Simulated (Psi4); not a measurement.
# HF/def2-SVP run of CrCl2O2 (SMILES [O]=[Cr](=[O])([Cl])[Cl])

What is the energy change on altering one bond length of CrCl2O2 at HF/def2-SVP? 

The calculation is run with Psi4 1.11.

8 further runs of the same task are left out: 8 that didn't finish.

**What is known from experiment.**

All values here refer to the gas-phase molecule and come from reference works, so they suit a general check of a calculation better than a fine test.

The compiled enthalpy of formation from the elements is −127.68 kcal/mol at 0 K and −128.6 kcal/mol at 298.15 K [1]. The 0 K value is the closer counterpart of a calculated reaction energy, but it includes zero-point motion, which makes it less negative than a static result by roughly 1–2 kcal/mol.

Photoelectron spectroscopy gives ionisations from ligand np orbitals (chlorine 3p and oxygen 2p) at 12.73, 13.8, 14.2 and 14.8 eV [2]. The first ionisation energy of the molecule is usually put near 12 eV, so none of these four should be taken for it.

In the electronic spectrum, two bands are assigned to charge transfer from ligand np orbitals into chromium 3d π* orbitals, with maxima at 3.04 and 4.21 eV [2]. A second compilation, drawing on work of 1968, describes the absorption as a continuum with peaks at 400 and 290 nm [3], or about 3.1 and 4.3 eV. The two descriptions differ by less than 0.1 eV for either feature. These are positions of maximum absorption, to be compared with vertical excitation energies that carry appreciable intensity, and not with the onset of absorption or with the lowest excited state.

The electric dipole moment is listed as 0.47 D [4]. It is small because the contributions of the Cr–O and Cr–Cl bonds largely cancel in the near-tetrahedral molecule.

Sources

[1] a printed reference work, on standard thermodynamic properties of inorganic substances
[2] a printed reference work, on electronic spectra of transition-metal halide and oxide molecules
[3] a printed reference work, on UV-visible absorption of metal halide vapours
[4] a printed reference work, on dipole moments and liquid properties of inorganic substances

The runs below aren't set against these values.

### 1 Starting point

CrCl2O2 has 5 atoms, charge 0, and is taken as a singlet. As SMILES, `[O]=[Cr](=[O])([Cl])[Cl]`. Geometry: relaxed at PBE0-D4/def2-TZVP.

Bond lengths: O1–Cr2 1.536 Å, Cr2–O3 1.536 Å, Cr2–Cl4 2.104 Å, Cr2–Cl5 2.104 Å. Angles: O1–Cr2–O3 109.0°, O1–Cr2–Cl4 109.3°, O1–Cr2–Cl5 109.3°, O3–Cr2–Cl4 109.3°, O3–Cr2–Cl5 109.3°, Cl4–Cr2–Cl5 110.7°.

### 2 Energy and forces at HF/def2-SVP

job.dat

```
memory 2.2 GB

molecule {
  O      0.374570    -0.043450     1.565000
  Cr     0.078670    -0.072270     0.057880
  O      0.938460    -1.162700    -0.599050
  Cl    -1.956170    -0.516920    -0.242370
  Cl     0.564460     1.795340    -0.781470
  symmetry c1
}

set {
  basis         def2-SVP
  puream        true
  e_convergence 1e-09
  d_convergence 1e-08
  scf_type      pk
}

e_tot, wfn = gradient("hf", return_wfn=True)
oeprop(wfn, "QUADRUPOLE", "MAYER_INDICES", "WIBERG_LOWDIN_INDICES")
print_variables()
```

Command:

```sh
$ psi4 -i job.dat -o job.out -n 1
```

job.out:

```text
[...]
  Running in c1 symmetry.
[...]
  Nuclear repulsion =  491.551494877861444
[...]
  Multiplicity = 1
[...]
  Nalpha       = 37
  Nbeta        = 37
[...]
    Number of basis functions: 95
[...]
   @RHF iter   1: -2110.87181823696665   -8.20309e-01   9.57706e-03 DIIS/ADIIS
[...]
   @RHF iter  23: -2111.21726025158205   -4.09273e-12   9.71355e-09 DIIS
[...]
    Orbital Energies [Eh]
    ---------------------
    Doubly Occupied:
       1A   -221.044352     2A   -104.837934     3A   -104.837889
       4A    -26.898624     5A    -22.835476     6A    -22.833441
       7A    -22.831242     8A    -20.699995     9A    -20.699993
      10A    -10.601582    11A    -10.601578    12A     -8.075936
      13A     -8.075931    14A     -8.073085    15A     -8.073081
      16A     -8.072775    17A     -8.072768    18A     -3.812712
      19A     -2.576139    20A     -2.561799    21A     -2.544617
      22A     -1.332007    23A     -1.318315    24A     -1.119261
      25A     -1.111630    26A     -0.707274    27A     -0.704436
      28A     -0.646620    29A     -0.640485    30A     -0.628771
      31A     -0.572918    32A     -0.563379    33A     -0.545515
      34A     -0.528204    35A     -0.503652    36A     -0.486215
[...]
  @RHF Final Energy: -2111.21726025158205
   => Energetics <=
    Nuclear Repulsion Energy =            491.5514948778614439
    One-Electron Energy =               -3884.4431953558469104
    Two-Electron Energy =                1281.6744402264032487
    Total Energy =                      -2111.2172602515820472
[...]
  -Total Gradient:
     Atom            X                  Y                   Z
    ------   -----------------  -----------------  -----------------
       1        0.016685554842     0.000937287846     0.082034364040
       2       -0.067980168347     0.062445175953    -0.050001101819
       3        0.047197112088    -0.059620953115    -0.035046136272
       4        0.006008835475     0.001751255098     0.000659843921
       5       -0.001911334067    -0.005512765798     0.002353030128
[...]
 Multipole Moments:
 ------------------------------------------------------------------------------------
     Multipole            Electronic (a.u.)      Nuclear  (a.u.)        Total (a.u.)
 ------------------------------------------------------------------------------------
 L = 1.  Multiply by 2.5417464519 to convert [e a0] to [Debye]
 Dipole X            :         -0.3080790            0.1377881           -0.1702909
 Dipole Y            :          0.2829812           -0.1265672            0.1564140
 Dipole Z            :         -0.2265975            0.1013534           -0.1252441
 Magnitude           :                                                    0.2629647
 L = 2.  Multiply by 1.3450342976 to convert [e a0^2] to [Debye ang]
 Quadrupole XX       :       -314.2465674          275.2218233          -39.0247441
 Quadrupole XY       :        -95.8058444           96.4106079            0.6047634
[...]
```

Wall time 16 s (1 thread of Intel Xeon Platinum 8259CL at 2.50GHz (Skylake/Cascade Lake), shared host); peak memory 0.36 GiB.

### 3 The distorted shape: the energy at HF/def2-SVP

job.dat

```
memory 2200 mb

molecule {
  O
  Cr 1 1.536163
  O 2 1.536175 1 108.96934
  Cl 2 2.104385 1 109.28103 3 119.35059
  Cl 2 2.4201 1 109.28086 3 -119.35028
  units angstrom
  symmetry c1
}

set {
  reference rhf
  puream true
  e_convergence 1e-09
  d_convergence 1e-08
  scf_type pk
}

energy_value, wavefunction = energy('scf/def2-SVP', return_wfn=True)
oeprop(wavefunction, 'QUADRUPOLE', 'MAYER_INDICES', 'WIBERG_LOWDIN_INDICES', title='SCF')
print_variables()
```

Command:

```sh
$ psi4 -n 1 job.dat job.out
```

job.out:

```text
[...]
  Running in c1 symmetry.
[...]
  Nuclear repulsion =  470.913849300130551
[...]
  Multiplicity = 1
[...]
  Nalpha       = 37
  Nbeta        = 37
[...]
    Number of basis functions: 95
[...]
   @RHF iter   1: -2110.78519983687511   -1.03464e+00   1.04060e-02 DIIS/ADIIS
[...]
   @RHF iter  30: -2111.19899193539231   -2.36469e-11   8.55178e-09 DIIS
[...]
    Orbital Energies [Eh]
    ---------------------
    Doubly Occupied:
       1A   -221.060493     2A   -104.850826     3A   -104.811051
       4A    -26.912709     5A    -22.850065     6A    -22.848299
       7A    -22.844968     8A    -20.719777     9A    -20.719773
      10A    -10.614306    11A    -10.569778    12A     -8.088615
      13A     -8.085779    14A     -8.085426    15A     -8.044189
      16A     -8.041547    17A     -8.041416    18A     -3.822942
      19A     -2.588126    20A     -2.571846    21A     -2.550922
      22A     -1.347784    23A     -1.334188    24A     -1.126780
      25A     -1.065618    26A     -0.721609    27A     -0.717690
      28A     -0.652265    29A     -0.646591    30A     -0.638326
      31A     -0.587022    32A     -0.562058    33A     -0.521574
      34A     -0.507522    35A     -0.502646    36A     -0.466303
[...]
  @RHF Final Energy: -2111.19899193539231
   => Energetics <=
    Nuclear Repulsion Energy =            470.9138493001305505
    One-Electron Energy =               -3843.0568306002710415
    Two-Electron Energy =                1260.9439893647484041
    Total Energy =                      -2111.1989919353918594
[...]
 Multipole Moments:
 ------------------------------------------------------------------------------------
     Multipole            Electronic (a.u.)      Nuclear  (a.u.)        Total (a.u.)
 ------------------------------------------------------------------------------------
 L = 1.  Multiply by 2.5417464519 to convert [e a0] to [Debye]
 Dipole X            :          0.5629739           -0.0895237            0.4734502
 Dipole Y            :          0.0867068           -0.1228644           -0.0361577
 Dipole Z            :          0.0618539           -0.0876762           -0.0258223
 Magnitude           :                                                    0.4755305
 L = 2.  Multiply by 1.3450342976 to convert [e a0^2] to [Debye ang]
 Quadrupole XX       :       -461.5929382          421.7268047          -39.8661335
 Quadrupole XY       :         28.6528336          -27.9019691            0.7508646
[...]
```

Run time: 7.2 s. Hardware: 1 thread of Intel Xeon Platinum 8259CL at 2.50GHz (Skylake/Cascade Lake), shared host; peak memory 0.36 GiB.

### 4 Outcome

At HF/def2-SVP:

| quantity | value |
| --- | --- |
| first shape: total energy | -2111.21726 Eh |
| first shape: dipole moment | 0.67 D |
| first shape: HOMO energy | -12.99 eV |
| first shape: LUMO energy | -1.54 eV |
| first shape: HOMO–LUMO gap | 11.45 eV |
| first shape: largest force on an atom | 5.398 eV/Å |
| distorted shape: total energy | -2111.19899 Eh |
| distorted shape: dipole moment | 1.21 D |
| distorted shape: HOMO energy | -12.62 eV |
| distorted shape: LUMO energy | -2.53 eV |
| distorted shape: HOMO–LUMO gap | 10.09 eV |
| energy change with the Cr2–Cl5 bond stretched from 2.104 to 2.420 Å | 0.497 eV |

**Reading.** With the Cr2–Cl5 bond stretched from 2.104 to 2.420 Å the energy rises by 0.50 eV (48.0 kJ/mol). The first shape isn't relaxed at this level, so the change isn't measured from a minimum. The largest force (first shape) is 5.40 eV/Å: the shape isn't a stationary point for this species at this level.
